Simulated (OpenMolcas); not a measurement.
**A workflow on doublet PH+**

Aim: the energy (ROHF/6-31G*), then a single-point energy (CASSCF(3,3)/6-31G*), then a single-point energy (CASPT2(3,3)/6-31G*), then the energy (SC-NEVPT2(3,3)/6-31G*), then a single-point energy (MRCI(3,3)/6-31G*) of doublet PH+. 

Program for the calculation: OpenMolcas 26.06.

1 further run of the same task is left out (set aside as unsound or not needed).

**What is known from experiment.**

The values here are for the free PH radical in the gas phase and its deuterated form PD, all taken from reference works. For the X ³Σ⁻ ground state, an equilibrium P–H bond length of 1.422 Å is tabulated [2]. Rotational analysis of the emission bands of ³¹P²H gives r₀ = 1.429 Å in the same state and 1.461 Å in the excited A ³Π state [3], so the bond lengthens by 0.032 Å on excitation. The r₀ values are effective lengths for the lowest vibrational level and include zero-point motion, which makes them longer than the equilibrium length by roughly 0.01 Å.

The rotational constants B₀, from the electronic emission spectrum, are 8.412 cm⁻¹ (X ³Σ⁻) and 8.025 cm⁻¹ (A ³Π) for ³¹P¹H, and 4.363 and 4.175 cm⁻¹ for the same two states of ³¹P²H [3]. Deuteration nearly halves B₀ because it almost doubles the reduced mass, while the drop from X to A in both isotopologues reflects the longer bond of the excited state. These constants also refer to the lowest vibrational level, and so lie slightly below the equilibrium constants.

The harmonic frequency ωₑ of the ground state is tabulated as 2380 cm⁻¹ [2], but this is an old value, and later measurements give about 2365 cm⁻¹. The electron affinity of the neutral radical is 1.03 eV [1].

Sources

[1] a printed reference work, on molecular dipole moments, polarizabilities and electron affinities
[2] a printed reference work, on ab initio calculations of small molecule properties
[3] a printed reference work, on spectroscopic constants of diatomic molecules

This is context; the session makes no direct comparison.

### Step 1. The structure to begin with

PH+: 2 atoms, total charge +1, spin state doublet. SMILES of the parent species: `[PH]`. The shape is that of a PBE0-D4/def2-TZVP optimisation. That shape belongs to the parent species and isn't relaxed for this state.

Bond lengths: P1–H2 1.428 Å.

### Step 2. A single-point energy at ROHF/6-31G(d) (spherical functions) (run 1)

File step1.input:

```
&gateway
  baslib
  $CurrDir
  basisset
  P.6-31Gs....
  P1 0.000000 0.000000 -0.014610 angstrom
  End of Basis
  basisset
  H.6-31Gs....
  H2 0.000000 0.000000 1.413680 angstrom
  End of Basis

&seward

&scf
  uhf
  charge
  1
  spin
  2
  scramble
  0.25
  prorbitals
  1 1

&rasscf
  fileorb
  $Project.UnaOrb
  spin
  2
  nactel
  1 0 0
  inactive
  7
  ras2
  1
  outorbitals
  Canonical
  orblisting
  Nothing
```

The basis set 6-31G* is read from a file made from the Basis Set Exchange's data (not shown).

On the command line:

```console
$ export MOLCAS_MEM=1860
$ pymolcas step1.input > step1.log
```

The program printed:

```text
--- Start Module: gateway ---
[...]
--- Stop Module: gateway /rc=_RC_ALL_IS_WELL_ ---
[...]
      Basis functions           20
[...]
--- Start Module: scf ---
[...]
       Convergence after  15 Iterations
[...]
::    Total SCF energy                               -340.9075658065
[...]
      Total spin, S                                     0.5052347757
[...]
--- Stop Module: scf /rc=_RC_ALL_IS_WELL_ ---
--- Start Module: rasscf ---
[...]
      Number of active orbitals                  1
[...]
      Spin quantum number                      0.5
[...]
      Active orbitals                            1
[...]
      Number of CSFs                             1
[...]
      Number of root(s) required                 1
[...]
      Convergence after  8 iterations
[...]
      printout of CI-coefficients larger than  0.05 for root  1
      energy=    -340.903241
      conf/sym  1     Coeff  Weight
             1  u   1.00000 1.00000
      Natural orbitals and occupation numbers for root  1
      sym 1:   1.000000
      ************************************************************************************************************************
      *                                                    Final results                                                     *
[...]
::    RASSCF root number  1 Total energy:   -340.90324120
[...]
      Total electronic charge=   15.000000
      Total            charge=    1.000000
[...]
      Dipole Moment (debye):
      Origin of the operator (angstrom)=    0.0000    0.0000    0.0304
                   X=  1.2872E-08               Y= -1.1002E-06               Z=  1.0393E+00           Total=  1.0393E+00
      Center of Charge (angstrom)
[...]
--- Stop Module: rasscf /rc=_RC_ALL_IS_WELL_ ---
[...]
```

Run time: 2.5 s. Hardware: 1 thread of Arm Neoverse V1, shared host; peak memory 0.37 GiB.

### Step 3. The energy at CASSCF(3,3)/6-31G(d) (spherical functions) (run 2)

File step2.input:

```
* HP CASSCF
>>> EXPORT MOLCAS_PRINT=2

&gateway
  baslib = $CurrDir
  basisset
  P.6-31Gs....
  P1 0.000000 0.000000 -0.014610 angstrom
  End of Basis
  basisset
  H.6-31Gs....
  H2 0.000000 0.000000 1.413680 angstrom
  End of Basis

&seward

&rasscf
  fileorb = $CurrDir/step1.RasOrb
  spin = 2
  nactel = 3 0 0
  inactive = 6
  ras2 = 3
  orblisting = Nothing
  orbappear = Compact
```

The basis set 6-31G* is read from a file made from the Basis Set Exchange's data (not shown).

On the command line:

```console
$ export MOLCAS_MEM=1860
$ pymolcas step2.input > step2.log
```

The program printed:

```text
--- Start Module: gateway ---
[...]
--- Stop Module: gateway /rc=_RC_ALL_IS_WELL_ ---
--- Start Module: seward ---
[...]
      Basis functions           20
--- Stop Module: seward /rc=_RC_ALL_IS_WELL_ ---
--- Start Module: rasscf ---
[...]
      Number of active orbitals                  3
[...]
      Spin quantum number                      0.5
[...]
      Active orbitals                            3
[...]
      Number of CSFs                             8
[...]
      Number of root(s) required                 1
[...]
      Convergence after 13 iterations
[...]
      printout of CI-coefficients larger than  0.05 for root  1
      energy=    -340.922554
      conf/sym  111     Coeff  Weight
             1  2u0  -0.98610 0.97239
             8  0u2  -0.16617 0.02761
      Natural orbitals and occupation numbers for root  1
      sym 1:   1.944776   1.000000   0.055224
      ************************************************************************************************************************
      *                                                    Final results                                                     *
[...]
::    RASSCF root number  1 Total energy:   -340.92255433
[...]
      Total electronic charge=   15.000000
      Total            charge=    1.000000
[...]
      Dipole Moment (debye):
      Origin of the operator (angstrom)=    0.0000    0.0000    0.0304
                   X=  1.3477E-09               Y= -7.2780E-09               Z=  9.3094E-01           Total=  9.3094E-01
      Center of Charge (angstrom)
[...]
--- Stop Module: rasscf /rc=_RC_ALL_IS_WELL_ ---
[...]
```

It took 1.9 s on 1 thread of Arm Neoverse V1, shared host; peak memory 0.37 GiB.

### Step 4. A single-point energy at CASPT2(3,3)/6-31G(d) (spherical functions) (run 3)

File step3.inp:

```
>>> EXPORT MOLCAS_PRINT=2
&GATEWAY
BASLIB=$CurrDir
BASISSET
P.6-31Gs....
P1 0.000000 0.000000 -0.014610 angstrom
End of Basis
BASISSET
H.6-31Gs....
H2 0.000000 0.000000 1.413680 angstrom
End of Basis
&SEWARD
&RASSCF
FILEORB=$CurrDir/step2.RasOrb
SPIN=2
NACTEL=3 0 0
INACTIVE=6
RAS2=3
ORBLISTING=Nothing
ORBAPPEAR=Compact
&CASPT2
IMAGINARY=0.1
FROZEN=5
```

The basis set 6-31G* is read from a file made from the Basis Set Exchange's data (not shown).

On the command line:

```console
$ export MOLCAS_MEM=1860
$ pymolcas step3.inp > step3.log
```

The program printed:

```text
--- Start Module: gateway ---
[...]
--- Stop Module: gateway /rc=_RC_ALL_IS_WELL_ ---
[...]
      Basis functions           20
[...]
--- Start Module: rasscf ---
[...]
      Number of active orbitals                  3
[...]
      Spin quantum number                      0.5
[...]
      Active orbitals                            3
[...]
      Number of CSFs                             8
[...]
      Number of root(s) required                 1
[...]
      Convergence after  4 iterations
[...]
      printout of CI-coefficients larger than  0.05 for root  1
      energy=    -340.922554
      conf/sym  111     Coeff  Weight
             1  2u0  -0.98610 0.97239
             8  0u2  -0.16617 0.02761
      Natural orbitals and occupation numbers for root  1
      sym 1:   1.944776   1.000000   0.055224
      ************************************************************************************************************************
      *                                                    Final results                                                     *
[...]
::    RASSCF root number  1 Total energy:   -340.92255433
[...]
      Total electronic charge=   15.000000
      Total            charge=    1.000000
[...]
      Dipole Moment (debye):
      Origin of the operator (angstrom)=    0.0000    0.0000    0.0304
                   X=  4.2211E-10               Y= -4.1431E-09               Z=  9.3094E-01           Total=  9.3094E-01
      Center of Charge (angstrom)
[...]
--- Stop Module: rasscf /rc=_RC_ALL_IS_WELL_ ---
--- Start Module: caspt2 ---
[...]
 ###    WARNING: User changed nr of frozen orbitals.                         ###
 ###############################################################################
[...]
      E2 (Variational):          -0.0529849504
      Total energy:            -340.9755392790
[...]
      Reference weight:           0.97612
[...]
::    CASPT2 Root  1     Total energy:   -340.97553928
[...]
--- Stop Module: caspt2 /rc=_RC_ALL_IS_WELL_ ---
[...]
```

Wall time 1.8 s (1 thread of Arm Neoverse V1, shared host); peak memory 0.37 GiB.

### Step 5. A single-point energy at SC-NEVPT2(3,3)/6-31G(d) (spherical functions) (run 4)

File step4.inp:

```
* HP NEVPT2
>>> EXPORT MOLCAS_PRINT=2
&GATEWAY
BasLib
$CurrDir
BasisSet
P.6-31Gs....
P1 0.000000 0.000000 -0.014610 angstrom
End of Basis
BasisSet
H.6-31Gs....
H2 0.000000 0.000000 1.413680 angstrom
End of Basis
&SEWARD
&RASSCF
FileOrb
$CurrDir/step2.RasOrb
Spin
2
Nactel
3 0 0
Inactive
6
Ras2
3
OrbListing
Nothing
OrbAppear
Compact
&CASPT2
SC-NEVPT2
Frozen
5
```

The basis set 6-31G* is read from a file made from the Basis Set Exchange's data (not shown).

On the command line:

```console
$ export MOLCAS_MEM=1860
$ pymolcas step4.inp > step4.log
```

The program printed:

```text
--- Start Module: gateway ---
[...]
--- Stop Module: gateway /rc=_RC_ALL_IS_WELL_ ---
[...]
      Basis functions           20
[...]
--- Start Module: rasscf ---
[...]
      Number of active orbitals                  3
[...]
      Spin quantum number                      0.5
[...]
      Active orbitals                            3
[...]
      Number of CSFs                             8
[...]
      Number of root(s) required                 1
[...]
      Convergence after  4 iterations
[...]
      printout of CI-coefficients larger than  0.05 for root  1
      energy=    -340.922554
      conf/sym  111     Coeff  Weight
             1  2u0  -0.98610 0.97239
             8  0u2  -0.16617 0.02761
      Natural orbitals and occupation numbers for root  1
      sym 1:   1.944776   1.000000   0.055224
      ************************************************************************************************************************
      *                                                    Final results                                                     *
[...]
::    RASSCF root number  1 Total energy:   -340.92255433
[...]
      Total electronic charge=   15.000000
      Total            charge=    1.000000
[...]
      Dipole Moment (debye):
      Origin of the operator (angstrom)=    0.0000    0.0000    0.0304
                   X=  4.2211E-10               Y= -4.1431E-09               Z=  9.3094E-01           Total=  9.3094E-01
      Center of Charge (angstrom)
[...]
--- Stop Module: rasscf /rc=_RC_ALL_IS_WELL_ ---
--- Start Module: caspt2 ---
[...]
 ###    WARNING: User changed nr of frozen orbitals.                         ###
 ###############################################################################
[...]
      E2 (Variational):          -0.0525687852
[...]
      E2 (Variational):          -0.0525188927
      Total energy:            -340.9750732213
[...]
      Reference weight:           0.97552
[...]
::    SC-NEVPT2 Root  1     Total energy:   -340.97507322
[...]
--- Stop Module: caspt2 /rc=_RC_ALL_IS_WELL_ ---
[...]
```

Run time: 1.8 s. Hardware: 1 thread of Arm Neoverse V1, shared host; peak memory 0.37 GiB.

### Step 6. The energy at MRCI(3,3)/6-31G(d) (spherical functions) (run 5)

File step5.input:

```
* HP MRCI

&GATEWAY
  BasLib = $CurrDir
  BasisSet
  P.6-31Gs....
  P1 0.000000 0.000000 -0.014610 angstrom
  End of Basis
  BasisSet
  H.6-31Gs....
  H2 0.000000 0.000000 1.413680 angstrom
  End of Basis

&SEWARD

&RASSCF
  FileOrb = $CurrDir/step2.RasOrb
  Spin = 2
  Nactel = 3 0 0
  Inactive = 6
  Ras2 = 3
  OrbListing = Nothing
  OrbAppear = Compact

&MOTRA
  LumOrb
  Frozen = 5

&GUGA
  Electrons = 5
  Spin = 2
  Inactive = 1
  Active = 3
  CIAll = 1

&MRCI
  SDCI
```

The basis set 6-31G* is read from a file made from the Basis Set Exchange's data (not shown).

On the command line:

```console
$ export MOLCAS_MEM=1860
$ pymolcas step5.input > step5.log
```

The program printed:

```text
--- Start Module: gateway ---
[...]
--- Stop Module: gateway /rc=_RC_ALL_IS_WELL_ ---
[...]
      Basis functions           20
[...]
      Number of active orbitals                  3
[...]
      Spin quantum number                      0.5
[...]
      Active orbitals                            3
[...]
      Number of CSFs                             8
[...]
      Number of root(s) required                 1
[...]
      Convergence after  4 iterations
[...]
      printout of CI-coefficients larger than  0.05 for root  1
      energy=    -340.922554
      conf/sym  111     Coeff  Weight
             1  2u0  -0.98610 0.97239
             8  0u2  -0.16617 0.02761
      Natural orbitals and occupation numbers for root  1
      sym 1:   1.944776   1.000000   0.055224
      ************************************************************************************************************************
      *                                                    Final results                                                     *
[...]
::    RASSCF root number  1 Total energy:   -340.92255433
[...]
      Dipole Moment (debye):
      Origin of the operator (angstrom)=    0.0000    0.0000    0.0304
                   X=  4.2211E-10               Y= -4.1431E-09               Z=  9.3094E-01           Total=  9.3094E-01
      Center of Charge (angstrom)
[...]
      *** WARNING: Default frozen orbitals is overwritten by user input.
      *** Default values:   5
[...]
--- Start Module: guga ---
[...]
--- Stop Module: guga /rc=_RC_ALL_IS_WELL_ ---
--- Start Module: mrci ---
[...]
       (But an ACPF correction will be computed)
       USE THE DEFAULT ACPF G-VALUE GFAC=  0.40000000000000002
[...]
                      CI ENERGY:  -340.99312880
[...]
                ACPF CORRECTION:    -0.00196235
[...]
      Total electronic charge=   15.000000
      Total            charge=    1.000000
[...]
     ACPF CORRECTION:     -0.00196235
[...]
  CI State   1     Total energy:   -340.99312880     QDav:     -0.00333235     QACPF:     -0.00196235
[...]
--- Stop Module: mrci /rc=_RC_ALL_IS_WELL_ ---
[...]
```

Run time: 1.9 s. Hardware: 1 thread of Arm Neoverse V1, shared host; peak memory 0.37 GiB.

### Step 7. Results

```
                                  quantity          value
          run 1, ROHF/6-31G*: total energy  -340.90324 Eh
   run 2, CASSCF(3,3)/6-31G*: total energy  -340.92255 Eh
   run 3, CASPT2(3,3)/6-31G*: total energy  -340.97554 Eh
run 4, SC-NEVPT2(3,3)/6-31G*: total energy  -340.97507 Eh
     run 5, MRCI(3,3)/6-31G*: total energy  -340.99313 Eh
```
